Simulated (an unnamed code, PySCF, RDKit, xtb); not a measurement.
# Isomers of VCl3O, a sample narrowed down, part 2 of 2

A sample of isomers of VCl3O is drawn. Aim: find which of them has the lowest free energy at 298.15 K, then its properties. The sample is small against all isomers, and the most stable one of this formula need not be in it. One structure proposed beforehand is put among the starts (marked given), to see whether the search confirms or beats it.

xtb, the unnamed code and PySCF; isolated molecules.

### 12 Putting it together

Energies in kcal/mol from c804b; G adds the thermal terms to the PBE0-D4/def2-SVP energy. The columns left of the relaxed level are at the tight-binding geometries.

```
label                    SMILES     spin  HF/STO-3G  r2SCAN-D4/def2-SVP  PBE0-D4/def2-SVP  HF/def2-SVP  MP2/def2-SVP     G  share at equilibrium     T1
c804b   [O]=[V]([Cl])([Cl])[Cl]  singlet        0.0                 0.0               0.0          0.0           0.0   0.0               100.0 %  0.029
 c402   [O]=[V]([Cl])([Cl])[Cl]  triplet       61.8                50.2              39.7        -22.5         144.6  36.9               < 0.1 %  0.072
 c848  [Cl][V]1([Cl])[O][Cl]1 ‡  triplet       93.3                96.9              68.7        -37.5         141.3  65.0               < 0.1 %  0.031
```

‡ marks the bonded skeleton alone, with all bonds drawn single: no Lewis structure was assigned that passes a check against the bond lengths.

Lowest found: c804b, `[O]=[V]([Cl])([Cl])[Cl]`, a singlet of point group C3v. Bond lengths: Cl1–V5 2.127 Å, Cl2–V5 2.127 Å, Cl3–V5 2.127 Å, O4–V5 1.527 Å. Angles: Cl1–V5–Cl2 111.0°, Cl1–V5–Cl3 111.0°, Cl1–V5–O4 107.9°, Cl2–V5–Cl3 111.0°, Cl2–V5–O4 107.9°, Cl3–V5–O4 107.9°.

```xyz
5

Cl   -1.4326   -1.8782    3.1026
Cl   -2.9274    0.1548    0.6699
Cl   -2.8065   -3.3189    0.2178
O    -0.4680   -1.4819    0.3160
V    -1.8129   -1.6211    1.0260
```

### 13 Density, orbitals and dipole (PBE0/def2-TZVPD)

input.yaml

```yaml
basis:
  gaussian:
    orbitals: def2-TZVPD
crystal:
  periodic: [false, false, false]
  atoms:
    - {symbol: Cl, position_ang: [-1.432578, -1.878211, 3.102612]}
    - {symbol: Cl, position_ang: [-2.927447, 0.154775, 0.669912]}
    - {symbol: Cl, position_ang: [-2.806534, -3.318891, 0.217762]}
    - {symbol: O, position_ang: [-0.468030, -1.481909, 0.315975]}
    - {symbol: V, position_ang: [-1.812886, -1.621147, 1.026019]}
hamiltonian:
  xc: {name: PBE0}
output: {forces: true, orbitals: {seedname: orbitals}}
```

Started as:

```bash
$ dft run input.yaml --threads 2 --pin off --max-ram 5220MiB --events-out events.jsonl --progress --plain --runs-dir runs
```

Log, shortened:

```text
Warning: RAYON_NUM_THREADS=2 ignored (pool sized by the plan → 2); use --threads N
Functional definition: PBE0
  name "PBE0"
[...]
1615 factors; their error is unknown
[...]
mean field -65289.82429773 eV, -2399.3567879092 hartree, gradient 6.5e-5 eV, S^2 0.000000; 0 other end points of the search recorded, 0 dependent functions left out
[...]
reference -65289.82436121 eV, -2399.3567902422 hartree; 41, 41 occupied and 185, 185 virtual orbitals, 1615 factors
Total energy: -65289.82436121 eV, -2399.3567902422 hartree
Atom 0 at    -1.432578    -1.878211     3.102612 Å, force    -0.001118    -0.010221     0.078225 eV/Å
Atom 1 at    -2.927447     0.154775     0.669912 Å, force    -0.052084     0.058986    -0.004719 eV/Å
Atom 2 at    -2.806534    -3.318891     0.217762 Å, force    -0.047969    -0.059238    -0.020107 eV/Å
Atom 3 at    -0.468030    -1.481909     0.315975 Å, force     0.647616     0.067048    -0.341916 eV/Å
Atom 4 at    -1.812886    -1.621147     1.026019 Å, force    -0.546445    -0.056576     0.288517 eV/Å
Dipole moment:    -0.088763    -0.009190     0.046868 e Å
```

Wall time 16 s (2 threads of Arm Neoverse V1, shared host); peak memory 0.87 GiB.

### 14 Frequencies after a tight-binding relaxation (GFN2-xTB)

start.xyz

```xyz
5
c804b
Cl    -1.432578    -1.878211     3.102612
Cl    -2.927447     0.154775     0.669912
Cl    -2.806534    -3.318891     0.217762
O     -0.468030    -1.481909     0.315975
V     -1.812886    -1.621147     1.026019
```

Started as:

```bash
$ xtb start.xyz --gfn 2 --ohess tight
```

Log, shortened:

```text
* xtb version 6.7.1
[...]
          :  # basis functions                  44          :
[...]
          :  # electrons                        32          :
[...]
          :  Hamiltonian                  GFN2-xTB          :
[...]
          :  net charge                          0          :
          :  unpaired electrons                  0          :
[...]
   *** convergence criteria satisfied after 22 iterations ***
[...]
   *** GEOMETRY OPTIMIZATION CONVERGED AFTER 6 ITERATIONS ***
[...]
   *** convergence criteria satisfied after 3 iterations ***
[...]
         ::                     SUMMARY                     ::
         :::::::::::::::::::::::::::::::::::::::::::::::::::::
         :: total energy             -19.814228102467 Eh    ::
         :: gradient norm              0.000262789501 Eh/a0 ::
         :: HOMO-LUMO gap              2.948874907743 eV    ::
         ::.................................................::
         :: SCC energy               -19.875104671863 Eh    ::
         :: -> isotropic ES            0.034356215340 Eh    ::
         :: -> anisotropic ES          0.001615626289 Eh    ::
         :: -> anisotropic XC         -0.003368482142 Eh    ::
         :: -> dispersion             -0.005358264917 Eh    ::
         :: repulsion energy           0.060876569395 Eh    ::
         :: add. restraining           0.000000000000 Eh    ::
         :: total charge              -0.000000000000 e     ::
         :::::::::::::::::::::::::::::::::::::::::::::::::::::
[...]
        16        2.0000           -0.4656407             -12.6707 (HOMO)
        17                         -0.3572715              -9.7219 (LUMO)
[...]
     #   Z          covCN         q      C6AA      α(0)
     1  17          0.785    -0.036   100.143    15.308
     2  17          0.785    -0.036   100.144    15.308
     3  17          0.785    -0.036   100.143    15.308
     4   8          0.738    -0.311    20.025     5.997
     5  23          3.055     0.418   142.468    23.959
[...]
          | TOTAL ENERGY              -19.814228102464 Eh   |
          | TOTAL ENTHALPY            -19.799322609714 Eh   |
          | TOTAL FREE ENERGY         -19.838406062830 Eh   |
          | GRADIENT NORM               0.000262729390 Eh/α |
[...]
```

### 15 Electronic excitations (TD-PBE0/def2-SVPD)

An in-house driver calls PySCF's response routines at TD-PBE0/def2-SVPD; it has no typed input.

Log:

```text
coarse grid: 31688 points
cycle   1  E = -2398.4880120888  dE =  4.156e-01  |g| = 1.007e+00  |ddm| = 3.738e+00
cycle   2  E = -2391.5759479716  dE =  6.912e+00  |g| = 6.173e+00  |ddm| = 3.231e+00
cycle   3  E = -2398.5768430820  dE = -7.001e+00  |g| = 7.089e-01  |ddm| = 2.658e+00
cycle   4  E = -2398.6055096221  dE = -2.867e-02  |g| = 6.009e-01  |ddm| = 8.560e-01
cycle   5  E = -2398.6832249512  dE = -7.772e-02  |g| = 1.406e-01  |ddm| = 4.305e-01
cycle   6  E = -2398.6861943353  dE = -2.969e-03  |g| = 5.237e-02  |ddm| = 5.364e-02
cycle   7  E = -2398.6866637008  dE = -4.694e-04  |g| = 8.992e-03  |ddm| = 2.686e-02
cycle   8  E = -2398.6866779148  dE = -1.421e-05  |g| = 1.575e-03  |ddm| = 5.140e-03
cycle   9  E = -2398.6866784968  dE = -5.819e-07  |g| = 1.784e-04  |ddm| = 1.429e-03
final grid: 59736 points
cycle  10  E = -2398.6866426362  dE =  5.287e-08  |g| = 7.174e-04  |ddm| = 1.136e-03
cycle  11  E = -2398.6866401254  dE =  2.511e-06  |g| = 3.790e-03  |ddm| = 2.283e-03
cycle  12  E = -2398.6866427307  dE = -2.605e-06  |g| = 1.108e-04  |ddm| = 1.889e-03
cycle  13  E = -2398.6866427335  dE = -2.817e-09  |g| = 3.844e-05  |ddm| = 1.181e-04
cycle  14  E = -2398.6866427339  dE = -3.952e-10  |g| = 6.736e-06  |ddm| = 4.190e-05
converged SCF energy = -2398.6866427339

Static polarisability (au): isotropic 80.722, principal 66.109 88.028 88.029

Singlet excitations
state   eV       nm        f      main configurations
  1   3.5677    347.5   0.00000   H-1->L 0.35, H-2->L+1 0.35, H-2->L 0.14
  2   3.6098    343.5   0.00005   H-2->L+1 0.40, H-1->L 0.40, H->L 0.12
  3   3.6098    343.5   0.00005   H-2->L 0.40, H-1->L+1 0.40, H->L+1 0.12
  4   3.6961    335.4   0.00084   H-1->L+1 0.35, H-2->L 0.35, H-2->L+1 0.14
  5   3.9164    316.6   0.02616   H->L 0.71
  6   3.9164    316.6   0.02616   H->L+1 0.71
  7   4.3029    288.1   0.00572   H-3->L 0.89
  8   4.3030    288.1   0.00571   H-3->L+1 0.89

Triplet excitations (Tamm-Dancoff, eV): 3.3147 3.3148 3.4033
```

The roots found:

```
excited state  energy (eV)  strength
            1        3.568    0.0000
            2        3.610    0.0001
            3        3.610    0.0001
            4        3.696    0.0008
            5        3.916    0.0262
            6        3.916    0.0262
            7        4.303    0.0057
            8        4.303    0.0057
```

### 16 NMR shieldings (GIAO PBE0/pcSseg-1)

An in-house driver calls PySCF's response routines at GIAO PBE0/pcSseg-1; it has no typed input.

Log:

```text
coarse grid: 31688 points
cycle   1  E = -2398.8927394290  dE =  4.393e-01  |g| = 1.098e+00  |ddm| = 2.792e+00
cycle   2  E = -2391.1335021142  dE =  7.759e+00  |g| = 7.242e+00  |ddm| = 2.643e+00
cycle   3  E = -2398.9086649349  dE = -7.775e+00  |g| = 1.044e+00  |ddm| = 2.154e+00
cycle   4  E = -2399.0442734914  dE = -1.356e-01  |g| = 5.573e-01  |ddm| = 7.222e-01
cycle   5  E = -2399.0999745450  dE = -5.570e-02  |g| = 1.494e-01  |ddm| = 3.544e-01
cycle   6  E = -2399.1033023925  dE = -3.328e-03  |g| = 4.878e-02  |ddm| = 5.490e-02
cycle   7  E = -2399.1036769779  dE = -3.746e-04  |g| = 2.199e-03  |ddm| = 1.982e-02
cycle   8  E = -2399.1036774450  dE = -4.670e-07  |g| = 2.126e-03  |ddm| = 2.646e-03
final grid: 59736 points
cycle   9  E = -2399.1036028210  dE =  1.867e-05  |g| = 1.124e-02  |ddm| = 5.227e-03
cycle  10  E = -2399.1030588038  dE =  5.440e-04  |g| = 6.079e-02  |ddm| = 2.711e-02
cycle  11  E = -2399.1036222186  dE = -5.634e-04  |g| = 8.388e-04  |ddm| = 2.281e-02
cycle  12  E = -2399.1036223410  dE = -1.224e-07  |g| = 2.990e-04  |ddm| = 6.381e-04
cycle  13  E = -2399.1036223620  dE = -2.099e-08  |g| = 2.906e-05  |ddm| = 2.199e-04
cycle  14  E = -2399.1036223622  dE = -1.814e-10  |g| = 9.805e-06  |ddm| = 2.629e-05
converged SCF energy = -2399.1036223622

GIAO shielding tensors (ppm)
atom      isotropic    diamagn.    paramagn.     s11        s22        s33       span
  0 Cl     -10.542    1147.175   -1157.718  -1081.170    394.227    655.316   1736.485
  1 Cl     -10.558    1148.041   -1158.599  -1081.208    394.238    655.297   1736.505
  2 Cl     -10.537    1146.651   -1157.188  -1081.168    394.245    655.312   1736.480
  3 O    -1095.468     404.397   -1499.865  -1678.009  -1677.988     69.593   1747.601
  4 V    -2121.664    1709.787   -3831.451  -2608.610  -1878.193  -1878.188    730.422
```

Isotropic shieldings, averaged over atoms that the bond graph makes equivalent (absolute, not shifts):

```
        atoms  shielding (ppm)
Cl1, Cl2, Cl3            -10.5
           O4          -1095.5
           V5          -2121.7
```

### 17 The cation at the same geometry (PBE0/def2-TZVPD)

input.yaml, as its differences from that of step 13:

```diff
@@ -1,4 +1 @@
-basis:
-  gaussian:
-    orbitals: def2-TZVPD
 crystal:
@@ -11,4 +8,10 @@
     - {symbol: V, position_ang: [-1.812886, -1.621147, 1.026019]}
+basis:
+  gaussian:
+    orbitals: def2-TZVPD
+total_charge: 1
+magnetization:
+  spin_polarized: true
+  initial_magnetization: 1
 hamiltonian:
   xc: {name: PBE0}
-output: {forces: true, orbitals: {seedname: orbitals}}
```

Started as:

```bash
$ dft run input.yaml --threads 2 --pin off --max-ram 5220MiB --events-out events.jsonl --progress --plain --runs-dir runs
```

Log:

```text
Warning: RAYON_NUM_THREADS=2 ignored (pool sized by the plan → 2); use --threads N
Functional definition: PBE0
  name "PBE0"
  parameter a = 0.25
  parameter kappa = 0.804
  parameter beta = 0.06672455060314922
  exchange = (1 - a)*pbe_x(kappa = kappa, mu = beta*pi^2/3) + a*exact_x
  correlation = pbe_c(beta = beta)
1615 factors; their error is unknown
mean field evaluation 1: about -65261.5228 eV, gradient 6.5e1 eV
mean field evaluation 2: about -65126.1289 eV, gradient 1.5e2 eV
mean field evaluation 4: about -65261.3101 eV, gradient 7.9e1 eV
mean field evaluation 8: about -65277.9886 eV, gradient 1.0e0 eV
mean field evaluation 16: about -65278.2054 eV, gradient 4.1e-3 eV
mean field evaluation 32: about -65278.2054 eV, gradient 1.0e-5 eV
mean field -65278.20544700 eV, -2398.9298030203 hartree, gradient 2.1e-6 eV, S^2 0.800705; 6 other end points of the search recorded, 0 dependent functions left out
reference -65278.20550525 eV, -2398.9298051610 hartree; 41, 40 occupied and 185, 186 virtual orbitals, 1615 factors
Total energy: -65278.20550525 eV, -2398.9298051610 hartree
```

It took 92 s on 2 threads of Arm Neoverse V1, shared host; peak memory 1.6 GiB.

Difference from the parent: 11.62 eV.

### 18 The anion at the same geometry (PBE0/def2-TZVPD)

input.yaml

```yaml
crystal:
  periodic: [false, false, false]
  atoms:
    - symbol: Cl
      position_ang: [-1.432578, -1.878211, 3.102612]
    - symbol: Cl
      position_ang: [-2.927447, 0.154775, 0.669912]
    - symbol: Cl
      position_ang: [-2.806534, -3.318891, 0.217762]
    - symbol: O
      position_ang: [-0.468030, -1.481909, 0.315975]
    - symbol: V
      position_ang: [-1.812886, -1.621147, 1.026019]
basis:
  gaussian: {orbitals: def2-TZVPD}
total_charge: -1
magnetization: {spin_polarized: true, initial_magnetization: 1}
hamiltonian: {xc: pbe0}
scf: {lower_state_search: "off"}
```

Started as:

```bash
$ dft run input.yaml --threads 2 --pin off --max-ram 5220MiB --events-out events.jsonl --progress --plain --runs-dir runs
```

Log, shortened:

```text
Warning: RAYON_NUM_THREADS=2 ignored (pool sized by the plan → 2); use --threads N
Functional definition: PBE0
  name "PBE0"
[...]
1615 factors; their error is unknown
[...]
mean field -65292.85835560 eV, -2399.4682874794 hartree, gradient 8.8e-6 eV, S^2 0.758331; 0 other end points of the search recorded, 0 dependent functions left out
reference -65292.85840690 eV, -2399.4682893644 hartree; 42, 41 occupied and 184, 185 virtual orbitals, 1615 factors
Total energy: -65292.85840690 eV, -2399.4682893644 hartree
Checks for a lower state left out: stability, starts, cluster_reference, orbital_swaps, neighbouring_geometries, increment
```

It took 17 s on 2 threads of Arm Neoverse V1, shared host; peak memory 0.99 GiB.

Parent less the species with the added electron: 3.03 eV.

### 19 The triplet at the same geometry (PBE0/def2-TZVPD)

input.yaml

```yaml
basis:
  gaussian: {orbitals: def2-TZVPD}
crystal:
  periodic: [false, false, false]
  atoms:
    - {symbol: Cl, position_ang: [-1.432578, -1.878211, 3.102612]}
    - {symbol: Cl, position_ang: [-2.927447, 0.154775, 0.669912]}
    - {symbol: Cl, position_ang: [-2.806534, -3.318891, 0.217762]}
    - {symbol: O, position_ang: [-0.468030, -1.481909, 0.315975]}
    - {symbol: V, position_ang: [-1.812886, -1.621147, 1.026019]}
magnetization: {spin_polarized: true, initial_magnetization: 2}
hamiltonian: {xc: pbe0}
```

Started as:

```bash
$ dft run input.yaml --threads 2 --pin off --max-ram 5220MiB --events-out events.jsonl --progress --plain --runs-dir runs
```

Log, shortened:

```text
Warning: RAYON_NUM_THREADS=2 ignored (pool sized by the plan → 2); use --threads N
Functional definition: PBE0
  name "PBE0"
[...]
1615 factors; their error is unknown
[...]
mean field -65286.76210851 eV, -2399.2442545310 hartree, gradient 6.5e-6 eV, S^2 2.011101; 10 other end points of the search recorded, 0 dependent functions left out
reference -65286.76217322 eV, -2399.2442569089 hartree; 42, 40 occupied and 184, 186 virtual orbitals, 1615 factors
Total energy: -65286.76217322 eV, -2399.2442569089 hartree
```

It took 5.7 min on 2 threads of Arm Neoverse V1, shared host; peak memory 1.6 GiB.

It lies 3.06 eV above the singlet.

### 20 Results

This closing draws on all 2 parts.

| quantity | value |
| --- | --- |
| lowest structure found | [O]=[V]([Cl])([Cl])[Cl], singlet, C3v |
| next finalist | [O]=[V]([Cl])([Cl])[Cl], triplet, 36.9 kcal/mol higher in G |
| share at equilibrium, among the finalists | 100.0 % |
| funnel | 8 starts, 3 minima at GFN2-xTB, 3 screening runs, 3 relaxed, 3 ranked |
| harmonic wavenumbers, lowest and highest (PBE0-D4/def2-SVP) | 127 and 1197 cm⁻¹ |
| rotational constants, same geometry | 0.05837, 0.05837, 0.03871 cm⁻¹ |
| dipole moment (PBE0/def2-TZVPD) | 0.48 D |
| HOMO energy (PBE0/def2-TZVPD) | -9.71 eV |
| LUMO energy (PBE0/def2-TZVPD) | -4.40 eV |
| HOMO–LUMO gap (PBE0/def2-TZVPD) | 5.31 eV |
| lowest excitation (TD-PBE0/def2-SVPD) | 3.57 eV (f = 0.000) |
| lowest triplet excitation, same level, Tamm-Dancoff | 3.31 eV |
| vertical ionisation energy | 11.62 eV |
| vertical electron affinity | 3.03 eV |
| vertical triplet less singlet | +3.06 eV |

In words: `[O]=[V]([Cl])([Cl])[Cl]` comes out lowest. The margin of 36.9 kcal/mol over the next finalist is beyond the usual error of the last level; it says nothing of structures that weren't ranked. HF/STO-3G, r2SCAN-D4/def2-SVP and MP2/def2-SVP already put its bonding pattern lowest among the structures in one piece; HF/def2-SVP favours the triplet [Cl][V]1([Cl])[O][Cl]1 ‡. A large T1 diagnostic among the finalists warns that one reference determinant may not suffice. It concerns: the winner; the finalist [O]=[V]([Cl])([Cl])[Cl] (triplet). The structure proposed beforehand is the winner. Measured ionisation energy: 11.84 eV (a printed reference work, monograph); the calculated vertical ionisation energy, 11.62 eV, differs by -0.22 eV. Unless marked vertical, the measured value is likely adiabatic, which lies below the vertical one, so the like-for-like miss differs. Measured bands beside the harmonic value that lies nearest after scaling by 0.96 (printed unscaled): 408 cm⁻¹ (a printed reference work, data compilation), calculated 414 cm⁻¹; 1042 cm⁻¹ (a printed reference work, data compilation), calculated 1197 cm⁻¹. The calculated values lie +1.4 to +14.9 % away; anharmonicity is left out, and bands are matched by nearness alone, so a match can be wrong and a large miss can look smaller than it is. The search is not exhaustive (a finite list of starts, one conformer a finalist), so a lower isomer can't be ruled out. Only 1 drawn pattern was tried, so whole families of isomers are missing, and the result ranks this sample alone. The lowest isomer need not be the one that is made and kept in a bottle, which depends on barriers.

‡ marks the bonded skeleton alone, with all bonds drawn single: no Lewis structure was assigned that passes a check against the bond lengths.
